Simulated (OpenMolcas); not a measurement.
**One shape, several levels: SiH2 (SMILES [SiH2])**

Aim: a comparison of 6 runs (B2PLYP/pcseg-0, B3LYP/pcseg-0, PBE/pcseg-0, PBE0/pcseg-0, MP2/pcseg-0, ACPF/pcseg-0) of SiH2. 

Program for the calculation: OpenMolcas 26.06.

1 further run of the same task is left out (set aside as unsound or not needed).

**Experimental background.**

Silylene is a bent molecule with a singlet ground state, in which silicon keeps a lone pair of largely s character and binds the two hydrogens mainly through its p orbitals, so that the H–Si–H angle lies close to a right angle. Reference works give this angle as 92.5° [1] and, for the effective r₀ structure, 92.1° [4]; the Si–H bond length is given as 0.1516 nm [1].

The compiled rotational constants of the ground vibrational level are A₀ = 8.096 cm⁻¹, B₀ = 7.021 cm⁻¹ and C₀ = 3.700 cm⁻¹ [4]. Zero-point motion lowers them slightly, by roughly 2% or less, from the constants of the static equilibrium geometry.

The lone pair also governs the lowest singlet excitation, Ã ¹B₁ ← X̃¹A₁, which promotes one of its electrons into the empty out-of-plane p orbital. Laser-induced fluorescence in silane or disilane plasmas uses excitation at 580 nm [5]. This wavelength pumps a single vibronic band, and is neither an absorption maximum nor a vertical excitation energy.

For the energy of forming the molecule from the elements, a reference work gives an enthalpy of 273 ± 2 kJ/mol for the singlet at 298 K [3]. Older compiled values are lower: kinetic work is quoted at 243, 248, 254 ± 5 and 256 ± 5 kJ/mol [1], and another compilation gives 245.2 ± 15 kJ/mol at 298 K [2]. Later work supports a value near 273 kJ/mol, which is therefore the one to set beside a calculation. The comparison requires the singlet state, since the triplet lies well above it. As compiled figures, these values suit a general check of structure and energetics better than a fine test of method.

Sources

[1] a printed reference work, on structures and heats of formation of silylenes
[2] a printed reference work, on heats of formation of free radicals
[3] a printed reference work, on enthalpies of formation of free radicals
[4] a printed reference work, on rotational constants and geometry of small molecules
[5] a printed reference work, on laser-induced fluorescence detection of plasma species

This is context; the session makes no direct comparison.

## 1. The system as given

SiH2: 3 atoms, total charge 0, spin state singlet. As SMILES, `[SiH2]`. Geometry: relaxed at PBE0-D4/def2-TZVP.

Bond lengths: Si1–H2 1.525 Å, Si1–H3 1.525 Å. Angles: H2–Si1–H3 91.2°.

## 2. The energy at B2PLYP/pcseg-0 (run 1)

Input file run.inp:

```
&GATEWAY
 BASLIB
 $CurrDir
 COORD
 3
 angstrom
 Si      -0.491200       0.468600      -0.213600
 H        0.840300       0.578600       0.522500
 H       -0.349100      -1.047200      -0.308900
 BASIS
 pcseg-0
 GROUP
 NoSym

&SEWARD
 GRIDINPUT
 Grid=UltraFine
 End of Grid

&SCF
 KSDFT
 B2PLYP_SCF
 THRESHOLDS
 1e-10 1e-07 1e-07 1e-05
 PRORBITALS
 1 1

&MBPT2
 FROZEN
 5
```

The basis set pcseg-0 is read from a file made from the Basis Set Exchange's data (not shown).

The run is started by

```
$ export MOLCAS_MEM=1860
$ pymolcas run.inp > run.log
```

Output:

```text
--- Start Module: gateway ---
[...]
--- Stop Module: gateway /rc=_RC_ALL_IS_WELL_ ---
[...]
      Basis functions           17
[...]
--- Start Module: scf ---
[...]
       Convergence after   9 Iterations
[...]
::    Total KS-DFT energy                            -290.0755697545
[...]
      Total spin, S                                     0.0000000000
[...]
      Total electronic charge=   16.000000
      Total            charge=   -0.000000
[...]
      Dipole Moment (debye):
      Origin of the operator (angstrom)=   -0.4417    0.4214   -0.1921
                   X=  3.7372E-01               Y= -3.5644E-01               Z=  1.6252E-01           Total=  5.4142E-01
      Quadrupole Moment (debye*angstrom):
[...]
--- Stop Module: scf /rc=_RC_ALL_IS_WELL_ ---
[...]
--- Start Module: mbpt2 ---
[...]
 ###    WARNING: MP2 implementation intended for RHF references only         ###
 ###############################################################################
MBPT2 WARNING: Reference function according to RunFile:KS-DFT
I'll assume you know what you're doing and continue
WARNING!
Default frozen orbitals as non valence orbitals is overwritten by user input.
Default values:   2
[...]
       Reference weight ( Cref**2 )         =        0.95441
::    Total MBPT2 energy                             -290.1345643629
[...]
      Total MBPT2 calculations                           0.03      0.03
--- Stop Module: mbpt2 /rc=_RC_ALL_IS_WELL_ ---
[...]
```

It took 2.9 s on 1 thread of Arm Neoverse V1, shared host; peak memory 0.37 GiB.

## 3. The energy at B3LYP/pcseg-0 (run 2)

Input file run.inp:

```
&GATEWAY
  BasLib=$CurrDir
  Coord
  3
  angstrom
  Si      -0.491200       0.468600      -0.213600
  H        0.840300       0.578600       0.522500
  H       -0.349100      -1.047200      -0.308900
  Basis=pcseg-0
  Group=NoSym

&SEWARD
  GridInput
  Grid=UltraFine
  End of Grid

&SCF
  KSDFT=B3LYP
  Thresholds=1e-10 1e-07 1e-07 1e-05
  PrOrbitals=1 1
```

The basis set pcseg-0 is read from a file made from the Basis Set Exchange's data (not shown).

The run is started by

```
$ export MOLCAS_MEM=1860
$ pymolcas run.inp > run.log
```

Output:

```text
--- Start Module: gateway ---
[...]
--- Stop Module: gateway /rc=_RC_ALL_IS_WELL_ ---
--- Start Module: seward ---
[...]
      Basis functions           17
--- Stop Module: seward /rc=_RC_ALL_IS_WELL_ ---
--- Start Module: scf ---
[...]
       Convergence after   9 Iterations
[...]
::    Total KS-DFT energy                            -290.2766751377
[...]
      Total spin, S                                     0.0000000000
[...]
      Total electronic charge=   16.000000
      Total            charge=   -0.000000
[...]
      Dipole Moment (debye):
      Origin of the operator (angstrom)=   -0.4417    0.4214   -0.1921
                   X=  3.8429E-01               Y= -3.6653E-01               Z=  1.6712E-01           Total=  5.5673E-01
      Quadrupole Moment (debye*angstrom):
[...]
--- Stop Module: scf /rc=_RC_ALL_IS_WELL_ ---
[...]
```

Wall time 3.3 s (1 thread of Arm Neoverse V1, shared host); peak memory 0.37 GiB.

Runs 3 to 4 aren't shown in full; the table further down has their settings and results.

## 4. The energy at MP2/pcseg-0 (run 5)

Input file run.input:

```
&GATEWAY
  BasLib
  $CurrDir
  Coord
  3
  angstrom
  Si      -0.491200       0.468600      -0.213600
  H        0.840300       0.578600       0.522500
  H       -0.349100      -1.047200      -0.308900
  Basis
  pcseg-0
  Group
  NoSym

&SEWARD

&SCF
  Thresholds
  1e-10 1e-07 1e-07 1e-05
  PrOrbitals
  1 1

&MBPT2
  Frozen
  5
```

The basis set pcseg-0 is read from a file made from the Basis Set Exchange's data (not shown).

The run is started by

```
$ export MOLCAS_MEM=1860
$ pymolcas run.input > run.log
```

Output:

```text
--- Start Module: gateway ---
[...]
--- Stop Module: gateway /rc=_RC_ALL_IS_WELL_ ---
[...]
      Basis functions           17
[...]
--- Start Module: scf ---
[...]
       Convergence after   9 Iterations
[...]
::    Total SCF energy                               -289.6252236628
[...]
      Total spin, S                                     0.0000000000
[...]
      Total electronic charge=   16.000000
      Total            charge=   -0.000000
[...]
      Dipole Moment (debye):
      Origin of the operator (angstrom)=   -0.4417    0.4214   -0.1921
                   X=  3.6043E-01               Y= -3.4375E-01               Z=  1.5674E-01           Total=  5.2215E-01
      Quadrupole Moment (debye*angstrom):
[...]
--- Stop Module: scf /rc=_RC_ALL_IS_WELL_ ---
--- Start Module: mbpt2 ---
[...]
WARNING!
Default frozen orbitals as non valence orbitals is overwritten by user input.
Default values:   2
[...]
       Reference weight ( Cref**2 )         =        0.97396
::    Total MBPT2 energy                             -289.6704928455
[...]
      Total MBPT2 calculations                           0.04      0.04
--- Stop Module: mbpt2 /rc=_RC_ALL_IS_WELL_ ---
[...]
```

Wall time 1.6 s (1 thread of Arm Neoverse V1, shared host); peak memory 0.37 GiB.

## 5. The energy at ACPF/pcseg-0 (run 6)

Input file run.input:

```
&gateway
baslib=$CurrDir
coord
3
angstrom
Si      -0.491200       0.468600      -0.213600
H        0.840300       0.578600       0.522500
H       -0.349100      -1.047200      -0.308900
basis=pcseg-0
group=NoSym
&seward
&scf
thresholds=1e-10 1e-07 1e-07 1e-05
prorbitals=1 1
&motra
frozen=5
&guga
electrons=6
spin=1
inactive=3
active=0
ciall=1
&cpf
acpf
```

The basis set pcseg-0 is read from a file made from the Basis Set Exchange's data (not shown).

The run is started by

```
$ export MOLCAS_MEM=1860
$ pymolcas run.input > run.log
```

Output:

```text
--- Start Module: gateway ---
[...]
--- Stop Module: gateway /rc=_RC_ALL_IS_WELL_ ---
[...]
      Basis functions           17
[...]
       Convergence after   9 Iterations
[...]
::    Total SCF energy                               -289.6252236628
[...]
      Total spin, S                                     0.0000000000
[...]
      *** WARNING: Default frozen orbitals is overwritten by user input.
      *** Default values:   2
[...]
--- Start Module: guga ---
[...]
--- Stop Module: guga /rc=_RC_ALL_IS_WELL_ ---
--- Start Module: cpf ---
[...]
      Active orbitals                            0       0
[...]
      Spin quantum number                      0.0
[...]
     FINAL ACPF ENERGY        -289.69060729
     FINAL CORRELATION ENERGY   -0.06538362  REFERENCE ENERGY    -289.62522366
[...]
      Title:  ACPF natural orbitals
[...]
      Total electronic charge=   16.000000
      Total            charge=    0.000000
[...]
      Dipole Moment (debye):
      Origin of the operator (angstrom)=   -0.4417    0.4214   -0.1921
                   X=  3.0124E-01               Y= -2.8730E-01               Z=  1.3100E-01           Total=  4.3641E-01
      Quadrupole Moment (debye*angstrom):
[...]
--- Stop Module: cpf /rc=_RC_ALL_IS_WELL_ ---
[...]
```

It took 1.7 s on 1 thread of Arm Neoverse V1, shared host; peak memory 0.37 GiB.

## 6. Overview of the runs

```csv
run,level,frozen core orbitals,integration grid,energy (Eh),dipole moment (D) of the reference,HOMO energy (eV),LUMO energy (eV),wall time
1,B2PLYP/pcseg-0,5,UltraFine,-290.091498,0.54,-7.70,-1.99,2.9 s
2,B3LYP/pcseg-0,–,UltraFine,-290.276675,0.56,-6.62,-3.49,3.3 s
3,PBE/pcseg-0,–,UltraFine,-290.097806,0.71,-5.76,-4.23,2.9 s
4,PBE0/pcseg-0,–,UltraFine,-290.115652,0.72,-6.83,-3.35,2.9 s
5,MP2/pcseg-0,5,–,-289.670493,0.52,-9.24,0.10,1.6 s
6,ACPF/pcseg-0,5,–,-289.690607,0.52,-9.24,0.10,1.7 s
```

## 7. Results

| quantity | value |
| --- | --- |
| run 6: total energy | -289.69061 Eh |
| run 6: dipole moment (mean-field density) | 0.52 D |
| run 6: HOMO energy (Hartree–Fock orbitals) | -9.24 eV |
| run 6: LUMO energy (Hartree–Fock orbitals) | 0.10 eV |
| run 6: HOMO–LUMO gap (Hartree–Fock orbitals) | 9.34 eV |
| run 6: correlation energy (5 core orbitals frozen) | -65.4 mEh |

Over runs 1, 2, 3, 4 the dipole moment (its size) runs from 0.54 D (B2PLYP/pcseg-0) to 0.72 D (PBE0/pcseg-0). A double hybrid's value is that of its SCF part. Over runs 1, 2, 3, 4 the HOMO–LUMO gap runs from 1.52 eV (PBE/pcseg-0) to 5.71 eV (B2PLYP/pcseg-0). For B2PLYP the log adds the whole second-order term; the table takes 0.27 of it, as the functional is defined. Totals of different functionals can't be ranked against each other. All runs together took 15 s, the longest 3.3 s.
